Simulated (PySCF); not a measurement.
# SiH4 (silane) at 6 levels

We compute a comparison of 6 runs (B3LYP/STO-3G, r2SCAN/STO-3G, BCCD(T)/STO-3G, CCSDTQ/STO-3G, QCISD(T)/STO-3G, CISD/STO-3G) of SiH4 (silane). 

The calculation is run with PySCF 2.14.0.

9 further runs of the same task are left out: 9 set aside as unsound or not needed.

**Experimental background.**

All values here are for the gas-phase molecule and come from reference works, so they suit general comparison rather than fine tests. The Si–H bond length is given as 1.480 ± 0.005 Å [3], with 1.479 Å [1] and 1.481 Å [2] beside it.

The vibrational fundamentals include the symmetric stretch ν₁ (a₁) at 2187.0 cm⁻¹, the antisymmetric stretch ν₃ (t₂) at 2190.6 cm⁻¹ and the bend ν₄ (t₂) at 914.2 cm⁻¹ [7]. Anharmonicity puts the observed stretches roughly 80 cm⁻¹ below harmonic frequencies, far more than the gap between the two.

The standard enthalpy of formation of the gas is 34.3 kJ/mol [4]; another compilation gives 8.2 kcal/mol at 298.15 K [6], which is the same value within rounding. Relative to a static reaction energy from solid silicon and H₂, zero-point motion raises the enthalpy by about 20 kJ/mol, and thermal terms at room temperature lower it by about 10 kJ/mol.

The first ionisation energy is 11.00 ± 0.02 eV [10]. This corresponds to the adiabatic threshold; vertical ionisation lies more than 1 eV higher, because the cation distorts strongly from the tetrahedral shape.

For the Si 2p core level, Rydberg series limits in soft X-ray absorption lie at 107.2 eV (2p₃/₂) and 107.8 eV (2p₁/₂) [9]. The difference of 0.6 eV is the spin-orbit splitting. Photoelectron spectroscopy gives a Si 2p binding energy of 107.1 eV [12], slightly below both limits.

Gas-kinetic measurements give Arrhenius activation energies for hydrogen abstraction. For attack by CF₃ they are 4.9 kcal/mol with SiH₄ and 6.0 kcal/mol with SiD₄; for CH₃ they are 6.9 and 8.2 kcal/mol [8]. Deuteration thus raises the activation energy by 1.1 and 1.3 kcal/mol, in the direction expected from the lower zero-point energy of the Si–D bond. These are fitted rate parameters, not classical barrier heights.

The remaining values are less secure. The bend ν₂ (e) is listed at 974.6 cm⁻¹ [7], a little above the usual value of about 970 cm⁻¹. Stretching frequencies of 2180 cm⁻¹ (symmetric) and 2183 cm⁻¹ (antisymmetric) [1] are old and several cm⁻¹ too low. A formation enthalpy of 30.54 kJ/mol [5] is likewise an older figure, below the now usual 34 kJ/mol. The average dipole polarizability of 5.44 × 10⁻²⁴ cm³ [11] is unusually high, the usual value being about 4.8 × 10⁻²⁴ cm³.

Sources

[1] a printed reference work, on XH stretching frequencies of simple hydrides
[2] a printed reference work, on equilibrium geometries of small hydride molecules
[3] a printed reference work, on bond lengths and angles of inorganic molecules
[4] a printed reference work, on standard thermodynamic data of inorganic substances
[5] a printed reference work, on standard thermochemical data of inorganic and organic substances
[6] a printed reference work, on standard thermochemical properties of inorganic compounds
[7] a printed reference work, on vibrational frequencies of small polyatomic molecules
[8] a printed reference work, on gas-phase hydrogen abstraction by radicals from silanes
[9] a printed reference work, on synchrotron absorption and photoionization spectroscopy of molecules
[10] a printed reference work, on ionisation energies of gas-phase atoms and small molecules
[11] a printed reference work, on average electric dipole polarizabilities of molecules
[12] a printed reference work, on core-level binding energies from photoelectron spectroscopy

The runs below aren't set against these values.

## 1. The system as given

SiH4 has 5 atoms, charge 0, and is taken as a singlet. SMILES: `[SiH4]`. The Si1–H5 distance was set to 2.227 Å, away from the relaxed value. At this shape a bond of the SMILES string is far longer than usual.

Bond lengths: Si1–H2 1.485 Å, Si1–H3 1.485 Å, Si1–H4 1.485 Å. Angles: H2–Si1–H3 109.5°, H2–Si1–H4 109.5°, H3–Si1–H4 109.5°. A long bond or contact: Si1–H5 2.227 Å.

## 2. The energy at B3LYP/STO-3G (run 1)

job.py

```python
from pyscf import gto, dft

mol = gto.Mole()
mol.atom = [
    ('Si', (-0.234265, -0.691943, 0.131958)),
    ('H', (0.733335, -1.380343, 1.022958)),
    ('H', (-1.565265, -0.647043, 0.788058)),
    ('H', (-0.339365, -1.432243, -1.150542)),
    ('H', (0.468500, 1.383800, -0.264200)),
]
mol.basis = 'sto-3g'
mol.charge = 0
mol.verbose = 3
mol.max_memory = 1860
mol.build()

myscf = dft.RKS(mol)
myscf.xc = 'b3lyp'
myscf.conv_tol = 1e-10
myscf.grids.level = 5
myscf.kernel()
if not myscf.converged:
    myscf = myscf.newton().run(myscf.mo_coeff, myscf.mo_occ)

etot = myscf.e_tot
print('Final energy', etot)
```

Run with:

```sh
$ OMP_NUM_THREADS=1 python job.py
```

Standard output:

```text
converged SCF energy = -288.407781745908
Final energy -288.40778174590764
```

Wall time 1.8 s (1 thread of Arm Neoverse V1, shared host); peak memory 0.17 GiB.

## 3. A single-point energy at r2SCAN/STO-3G (run 2)

input.xyz

```xyz
5

Si    -0.234265    -0.691943     0.131958
H      0.733335    -1.380343     1.022958
H     -1.565265    -0.647043     0.788058
H     -0.339365    -1.432243    -1.150542
H      0.468500     1.383800    -0.264200
```

job.py

```python
from pyscf import gto, dft

mol = gto.Mole()
mol.atom = 'input.xyz'
mol.basis = 'sto-3g'
mol.verbose = 3
mol.max_memory = 1860
mol.charge = 0
mol.build()

myscf = dft.RKS(mol, xc='r2scan')
myscf.grids.level = 5
myscf.conv_tol = 1e-10
myscf.kernel()
if not myscf.converged:
    myscf = myscf.newton().run(myscf.mo_coeff, myscf.mo_occ)

energy = myscf.e_tot
print(f'total energy: {energy:.8f} hartree')
```

Run with:

```sh
$ OMP_NUM_THREADS=1 python job.py
```

Standard output:

```text
converged SCF energy = -288.37039243076
total energy: -288.37039243 hartree
```

Wall time 2.4 s (1 thread of Arm Neoverse V1, shared host); peak memory 0.17 GiB.

## 4. A single-point energy at BCCD(T)/STO-3G (run 3)

input.xyz, as its differences from that of step 3:

```diff
@@ -1,3 +1,3 @@
 5
-
+H4Si
 Si    -0.234265    -0.691943     0.131958
```

input.py

```python
from pyscf import gto, cc
from pyscf.cc.bccd import bccd_kernel_

mol = gto.M(
    atom='input.xyz',
    verbose=4,
    charge=0,
    max_memory=1860,
    basis='sto-3g',
)

calc0 = mol.RHF()
calc0.conv_tol = 1e-10
calc0.kernel()
if not calc0.converged:
    calc0 = calc0.newton().run(calc0.mo_coeff, calc0.mo_occ)

mycc = cc.CCSD(calc0, frozen=5).run()
mycc = bccd_kernel_(mycc, diis=True)
e_t = mycc.ccsd_t()
e_tot = mycc.e_tot + e_t
print('Final energy', e_tot)
```

Run with:

```sh
$ OMP_NUM_THREADS=1 python input.py
```

Standard output:

```text
PySCF version 2.14.0

[... 53 lines left out ...]
converged SCF energy = -287.755575004707
[... 12 lines left out ...]
Init t2, MP2 energy = -287.824181652856  E_corr(MP2) -0.0686066481493988
[... 10 lines left out ...]
CCSD converged
[... 23 lines left out ...]
CCSD converged
[... 22 lines left out ...]
CCSD converged
[... 19 lines left out ...]
CCSD converged
[... 3 lines left out ...]
Final energy -287.8686358226805
```

It took 0.95 s on 1 thread of Arm Neoverse V1, shared host; peak memory 0.12 GiB.

Runs 4 to 5 aren't shown in full; the table further down has their settings and results.

## 5. A single-point energy at CISD/STO-3G (run 6)

input.xyz, as its differences from that of step 4:

```diff
@@ -1,3 +1,3 @@
 5
-H4Si
+
 Si    -0.234265    -0.691943     0.131958
```

input.py

```python
from pyscf import gto, scf, ci

molecule = gto.M(
    atom='input.xyz',
    basis='sto-3g',
    max_memory=1860,
    verbose=3,
)

mf = scf.RHF(molecule)
mf.conv_tol = 1e-10
mf.kernel()
if not mf.converged:
    mf = mf.newton().run(mf.mo_coeff, mf.mo_occ)

cisd = ci.CISD(mf, frozen=5)
cisd.kernel()
e_final = cisd.e_tot
print('Final energy', e_final)
```

Run with:

```sh
$ OMP_NUM_THREADS=1 python input.py
```

Standard output:

```text
converged SCF energy = -287.755575004707
E(RCISD) = -287.8606999665563  E_corr = -0.1051249618492337
Final energy -287.8606999665563
```

Run time: 0.64 s. Hardware: 1 thread of Arm Neoverse V1, shared host; peak memory 0.1 GiB.

## 6. The series

| run | level | integration grid | frozen core orbitals | energy (Eh) | dipole moment (D) of the reference | HOMO energy (eV) | LUMO energy (eV) | wall time |
| --- | --- | --- | --- | --- | --- | --- | --- | --- |
| 1 | B3LYP/STO-3G | 5 | – | -288.407782 | 0.64 | -5.21 | 1.88 | 1.8 s |
| 2 | r2SCAN/STO-3G | 5 | – | -288.370392 | 0.67 | -4.55 | 1.30 | 2.4 s |
| 3 | BCCD(T)/STO-3G | – | 5 | -287.868636 | – | – | – | 0.95 s |
| 4 | CCSDTQ/STO-3G | – | 5 | -287.869185 | 0.77 | -7.60 | 6.32 | 1.6 s |
| 5 | QCISD(T)/STO-3G | – | 5 | -287.868688 | 0.77 | -7.60 | 6.32 | 0.68 s |
| 6 | CISD/STO-3G | – | 5 | -287.860700 | 0.77 | -7.60 | 6.32 | 0.64 s |

## 7. Results

```
                                          quantity          value
                               run 6: total energy  -287.86070 Eh
       run 6: dipole moment (Hartree–Fock density)         0.77 D
        run 6: HOMO energy (Hartree–Fock orbitals)       -7.60 eV
        run 6: LUMO energy (Hartree–Fock orbitals)        6.32 eV
      run 6: HOMO–LUMO gap (Hartree–Fock orbitals)       13.93 eV
run 6: correlation energy (5 core orbitals frozen)     -105.1 mEh
```

**Reading.** Totals of different functionals can't be ranked against each other. In runs 1, 2, 3, 4, 5, 6 the basis is minimal, so the values are rough. All runs together took 8.1 s, the longest 2.4 s.
